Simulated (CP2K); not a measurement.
# SiH3Br (SMILES [SiH3]Br) at PBE0/TZV2P-MOLOPT-PBE0-GTH (core potential)

Aim: the vertical ionisation energy of SiH3Br at PBE0/TZV2P-MOLOPT-PBE0-GTH (core potential), from 2 runs. 

The results are computed with CP2K 2026.2.

3 further runs of the same task are left out: 1 that didn't finish, 2 set aside as unsound or not needed.

**Experimental background.**

All values here refer to gaseous SiH₃Br and are taken from reference compilations.

Microwave spectroscopy gives the Si–Br bond length. One compilation lists 2.210 Å [4]; another lists 2.209 Å [3], an old value that is labelled as an equilibrium length but is probably an effective one. An effective length includes zero-point motion and would normally exceed the minimum-energy distance by a few thousandths of an ångström, more than the difference between the two entries.

Four of the molecule's six fundamentals, all from vibrational spectroscopy, are given here. The two Si–H stretches nearly coincide, with the symmetric ν₁ (a₁) at 2200 cm⁻¹ and the degenerate ν₄ (e) at 2196 cm⁻¹ [2]. The symmetric SiH₃ deformation ν₂ (a₁) lies at 930 cm⁻¹, and the Si–Br stretch ν₃ (a₁) at 430 cm⁻¹ [2]. These are observed transitions, not harmonic frequencies. Anharmonicity matters most for the Si–H stretches, whose harmonic wavenumbers lie higher by roughly 80 cm⁻¹, far more than the separation of ν₁ and ν₄.

Gas-phase measurement of the electric dipole moment gives a total of 1.33 ± 0.03 D [1].

Photoelectron spectroscopy of the gas gives a Si 2p binding energy of 108.0 eV [5], quoted as one energy for the 2p level as a whole.

Sources

[1] a printed reference work, on gas-phase electric dipole moments of inorganic molecules
[2] a printed reference work, on vibrational frequencies of small polyatomic molecules
[3] a printed reference work, on microwave rotational spectra and molecular bond lengths
[4] a printed reference work, on gas-phase molecular structures of inorganic molecules
[5] a printed reference work, on core-level binding energies from photoelectron spectroscopy

The runs below aren't set against these values.

**1. The system as given**

SiH3Br: 5 atoms, total charge 0, spin state singlet. As SMILES, `[SiH3]Br`. Geometry: relaxed at PBE0-D4/def2-TZVP.

Bond lengths: Si1–Br2 2.219 Å, Si1–H3 1.481 Å, Si1–H4 1.481 Å, Si1–H5 1.481 Å. Angles: Br2–Si1–H3 108.4°, Br2–Si1–H4 108.4°, Br2–Si1–H5 108.4°, H3–Si1–H4 110.5°, H3–Si1–H5 110.5°, H4–Si1–H5 110.5°.

**2. A single-point energy at PBE0/TZV2P-MOLOPT-PBE0-GTH (core potential)**

File calc.inp:

```
&GLOBAL
    PROJECT_NAME calc
    RUN_TYPE ENERGY
    PRINT_LEVEL MEDIUM
&END GLOBAL

&FORCE_EVAL
    METHOD Quickstep
    &DFT
        BASIS_SET_FILE_NAME BASIS_MOLOPT_UZH
        BASIS_SET_FILE_NAME BASIS_ADMM_UZH
        POTENTIAL_FILE_NAME POTENTIAL_UZH
        &QS
            METHOD GPW
            EPS_DEFAULT 1.0E-10
        &END QS
        &MGRID
            CUTOFF 400
            REL_CUTOFF 50
            NGRIDS 4
        &END MGRID
        ! no periodic images
        &POISSON
            PERIODIC NONE
            POISSON_SOLVER MULTIPOLE
        &END POISSON
        ! SCF settings
        &SCF
            SCF_GUESS ATOMIC
            EPS_SCF 1.0E-06
            MAX_SCF 100
            ADDED_MOS 3
            &DIAGONALIZATION
                ALGORITHM STANDARD
            &END DIAGONALIZATION
            &MIXING
                METHOD DIRECT_P_MIXING
                ALPHA 0.4
            &END MIXING
        &END SCF
        &XC
            &XC_FUNCTIONAL
                &PBE
                    SCALE_X 0.75
                    SCALE_C 1.0
                &END PBE
            &END XC_FUNCTIONAL
            &HF
                FRACTION 0.25
                &SCREENING
                    EPS_SCHWARZ 1.0E-09
                &END SCREENING
                &MEMORY
                    MAX_MEMORY 1050
                &END MEMORY
            &END HF
        &END XC
        &AUXILIARY_DENSITY_MATRIX_METHOD
            ADMM_TYPE ADMMS
            EXCH_CORRECTION_FUNC PBEX
        &END AUXILIARY_DENSITY_MATRIX_METHOD
        ! extra output
        &PRINT
            &MOMENTS
                PERIODIC F
                REFERENCE COM
                MAX_MOMENT 1
            &END MOMENTS
            &MO ON
                ENERGIES T
                OCCUPATION_NUMBERS T
                NDIGITS 6
                &EACH
                    QS_SCF 0
                &END EACH
                ADD_LAST NUMERIC
            &END MO
            &HIRSHFELD OFF
            &END HIRSHFELD
        &END PRINT
    &END DFT
    ! atoms, cell and kinds
    &SUBSYS
        &CELL
            ABC 9.9 9.2 9.3
            PERIODIC NONE
        &END CELL
        &COORD
            Si     4.408345     4.278995     4.653990
            Br     6.408785     3.517765     5.240460
            H      3.491215     4.117725     5.805060
            H      3.930215     3.491545     3.494940
            H      4.540255     5.708455     4.291600
        &END COORD
        &KIND Si
            BASIS_SET ORB TZV2P-MOLOPT-PBE0-GTH-q4
            BASIS_SET AUX_FIT admm-tzp-q4
            POTENTIAL GTH-PBE0-q4
        &END KIND
        &KIND Br
            BASIS_SET ORB TZV2P-MOLOPT-PBE0-GTH-q7
            BASIS_SET AUX_FIT admm-tzp-q7
            POTENTIAL GTH-PBE0-q7
        &END KIND
        &KIND H
            BASIS_SET ORB TZV2P-MOLOPT-PBE0-GTH-q1
            BASIS_SET AUX_FIT admm-tzp-q1
            POTENTIAL GTH-PBE0-q1
        &END KIND
    &END SUBSYS
&END FORCE_EVAL
```

The run is started by

```sh
OMP_NUM_THREADS=1 cp2k.psmp -i calc.inp -o calc.out
```

Standard output:

```text
CP2K| version string:                                       CP2K version 2026.2
[...]
 GLOBAL| Method name                                                        CP2K
[...]
 GLOBAL| Run type                                                         ENERGY
[...]
 DFT| Spin restricted Kohn-Sham (RKS) calculation                            RKS
 DFT| Multiplicity                                                             1
[...]
 DFT| Charge                                                                   0
[...]
 FUNCTIONAL| PBE:
 QS| Method:                                                                 GPW
[...]
 QS| Density cutoff [a.u.]:                                                200.0
[...]
 QS| Relative density cutoff [a.u.]:                                        25.0
[...]
                             - Atoms:                                          5
[...]
                             - Spherical basis functions:                    100
[...]
 Number of electrons:                                                         14
[...]
     1 P_Mix/Diag. 0.40E+00    2.1     1.43485551       -18.3436505031 -1.83E+01
[...]
    14 DIIS/Diag.  0.83E-06    1.6     0.00000045       -19.2071906394 -8.54E-12
  *** SCF run converged in    14 steps ***
[...]
  Overlap energy of the core charge distribution:               0.00000004678670
  Self energy of the core charge distribution:                -42.60454134281903
  Core Hamiltonian energy:                                      9.90629256207103
  Hartree energy:                                              18.36332720940690
  Exchange-correlation energy:                                 -3.75599737038463
  Hartree-Fock Exchange energy:                                -1.11627174444634
  Total energy:                                               -19.20719063938536
[...]
                     Mulliken Population Analysis
 #  Atom  Element  Kind  Atomic population                           Net charge
       1     Si       1          3.598293                              0.401707
       2     Br       2          7.254420                             -0.254420
       3     H        3          1.049429                             -0.049429
       4     H        3          1.049382                             -0.049382
       5     H        3          1.048476                             -0.048476
 # Total charge                             14.000000                  0.000000
[...]
  Dipole moment [Debye]
    X= -0.1197141E+01 Y=  0.4677978E+00 Z= -0.3558634E+00  Total=      1.3336489
 ENERGY| Total FORCE_EVAL ( QS ) energy [hartree]            -19.207190639385360
[...]
```

It took 25 s on 1 thread of Arm Neoverse V2, shared host; peak memory 0.85 GiB.

**3. The doublet cation**

File mol.inp:

```
&GLOBAL
 PROJECT_NAME mol
 RUN_TYPE ENERGY
 PRINT_LEVEL MEDIUM
&END GLOBAL

&FORCE_EVAL
 METHOD Quickstep
 &DFT
  BASIS_SET_FILE_NAME BASIS_MOLOPT_UZH
  BASIS_SET_FILE_NAME BASIS_ADMM_UZH
  POTENTIAL_FILE_NAME POTENTIAL_UZH
  CHARGE 1
  MULTIPLICITY 2
  LSD T
  &QS
   METHOD GPW
   EPS_DEFAULT 1.0E-10
  &END QS
  ! real-space grids
  &MGRID
   CUTOFF 400
   REL_CUTOFF 50
   NGRIDS 4
  &END MGRID
  &POISSON
   PERIODIC NONE
   POISSON_SOLVER MULTIPOLE
  &END POISSON
  &SCF
   SCF_GUESS ATOMIC
   EPS_SCF 1.0E-06
   MAX_SCF 30
   &OT ON
    MINIMIZER DIIS
    PRECONDITIONER FULL_SINGLE_INVERSE
   &END OT
   &OUTER_SCF
    EPS_SCF 1.0E-06
    MAX_SCF 10
   &END OUTER_SCF
  &END SCF
  &XC
   &XC_FUNCTIONAL
    &PBE
     SCALE_X 0.75
     SCALE_C 1.0
    &END PBE
   &END XC_FUNCTIONAL
   ! exact exchange
   &HF
    FRACTION 0.25
    &SCREENING
     EPS_SCHWARZ 1.0E-09
     SCREEN_ON_INITIAL_P F
    &END SCREENING
    &INTERACTION_POTENTIAL
     POTENTIAL_TYPE COULOMB
    &END INTERACTION_POTENTIAL
    &MEMORY
     MAX_MEMORY 1050
    &END MEMORY
   &END HF
  &END XC
  &AUXILIARY_DENSITY_MATRIX_METHOD
   ADMM_TYPE ADMMS
   EXCH_CORRECTION_FUNC PBEX
  &END AUXILIARY_DENSITY_MATRIX_METHOD
  ! extra output
  &PRINT
   &MOMENTS
    PERIODIC F
    REFERENCE COM
    MAX_MOMENT 1
   &END MOMENTS
   &MO_CUBES
    NLUMO 5
    NHOMO -1
    WRITE_CUBE F
   &END MO_CUBES
   &HIRSHFELD OFF
   &END HIRSHFELD
  &END PRINT
 &END DFT
 &SUBSYS
  ! box in angstrom
  &CELL
   ABC [angstrom] 9.9 9.2 9.3
   PERIODIC NONE
  &END CELL
  &COORD
   Si    -0.147420     0.056100    -0.043220
   Br     1.853020    -0.705130     0.543250
   H     -1.064550    -0.105170     1.107850
   H     -0.625550    -0.731350    -1.202270
   H     -0.015510     1.485560    -0.405610
  &END COORD
  &TOPOLOGY
   &CENTER_COORDINATES
   &END CENTER_COORDINATES
  &END TOPOLOGY
  &KIND Si
   BASIS_SET ORB TZV2P-MOLOPT-PBE0-GTH-q4
   BASIS_SET AUX_FIT admm-tzp-q4
   POTENTIAL GTH-PBE0-q4
  &END KIND
  &KIND Br
   BASIS_SET ORB TZV2P-MOLOPT-PBE0-GTH-q7
   BASIS_SET AUX_FIT admm-tzp-q7
   POTENTIAL GTH-PBE0-q7
  &END KIND
  &KIND H
   BASIS_SET ORB TZV2P-MOLOPT-PBE0-GTH-q1
   BASIS_SET AUX_FIT admm-tzp-q1
   POTENTIAL GTH-PBE0-q1
  &END KIND
 &END SUBSYS
&END FORCE_EVAL
```

The run is started by

```sh
OMP_NUM_THREADS=1 cp2k.psmp -i mol.inp -o mol.out
```

Standard output:

```text
CP2K| version string:                                       CP2K version 2026.2
[...]
 GLOBAL| Method name                                                        CP2K
[...]
 GLOBAL| Run type                                                         ENERGY
[...]
 DFT| Spin unrestricted (spin-polarized) Kohn-Sham calculation               UKS
 DFT| Multiplicity                                                             2
[...]
 DFT| Charge                                                                   1
[...]
 FUNCTIONAL| PBE:
 QS| Method:                                                                 GPW
[...]
 QS| Density cutoff [a.u.]:                                                200.0
[...]
 QS| Relative density cutoff [a.u.]:                                        25.0
[...]
                             - Atoms:                                          5
[...]
                             - Spherical basis functions:                    100
[...]
 Number of electrons:                                                          7
[...]
     1 OT DIIS     0.80E-01    4.6     0.07774774       -17.8467339334 -1.78E+01
[...]
    28 OT DIIS     0.80E-01    4.2     0.00000083       -18.8088208990 -5.22E-10
  *** SCF run converged in    28 steps ***
[...]
  Overlap energy of the core charge distribution:               0.00000004678670
  Self energy of the core charge distribution:                -42.60454134281903
  Core Hamiltonian energy:                                      9.65965416975288
  Hartree energy:                                              18.69236632475427
  Exchange-correlation energy:                                 -3.51583054925734
  Hartree-Fock Exchange energy:                                -1.04046954823639
  Total energy:                                               -18.80882089901891
[...]
                     Mulliken Population Analysis
 #  Atom  Element  Kind  Atomic population (alpha,beta) Net charge  Spin moment
       1     Si       1         1.746207     1.750817     0.502976    -0.004610
       2     Br       2         3.707943     2.905055     0.387003     0.802888
       3     H        3         0.494020     0.494144     0.011836    -0.000124
       4     H        3         0.520948     0.435589     0.043463     0.085359
       5     H        3         0.530883     0.414395     0.054722     0.116487
 # Total charge and spin        7.000000     6.000000     1.000000     1.000000
[...]
  Dipole moment [Debye]
    X= -0.2568340E+01 Y=  0.1174770E+01 Z= -0.1038270E+01  Total=      3.0090630
[...]
 HOMO - LUMO gap [eV] :    2.084148
 ENERGY| Total FORCE_EVAL ( QS ) energy [hartree]            -18.808820899018912
[...]
```

Wall time 2 min (1 thread of Arm Neoverse V2, shared host); peak memory 1.1 GiB.

**4. Outcome**

At PBE0/TZV2P-MOLOPT-PBE0-GTH (core potential):

| quantity | value |
| --- | --- |
| singlet SiH3Br: total energy | -19.20719 Eh |
| singlet SiH3Br: dipole moment | 1.33 D |
| singlet SiH3Br: HOMO energy | -8.45 eV |
| singlet SiH3Br: LUMO energy | -0.35 eV |
| singlet SiH3Br: HOMO–LUMO gap | 8.10 eV |
| doublet cation: total energy | -18.80882 Eh |
| doublet cation: HOMO energy (highest over α and β) | -15.25 eV |
| doublet cation: LUMO energy (lowest over α and β) | -13.17 eV |
| doublet cation: ⟨S²⟩ | 0.756 |
| vertical ionisation energy (to the doublet cation) | 10.840 eV |

**Reading.** Removing an electron at fixed nuclei costs 10.84 eV (1046 kJ/mol). −ε(HOMO) before ionisation, 8.45 eV, is 2.39 eV below this ionisation energy.
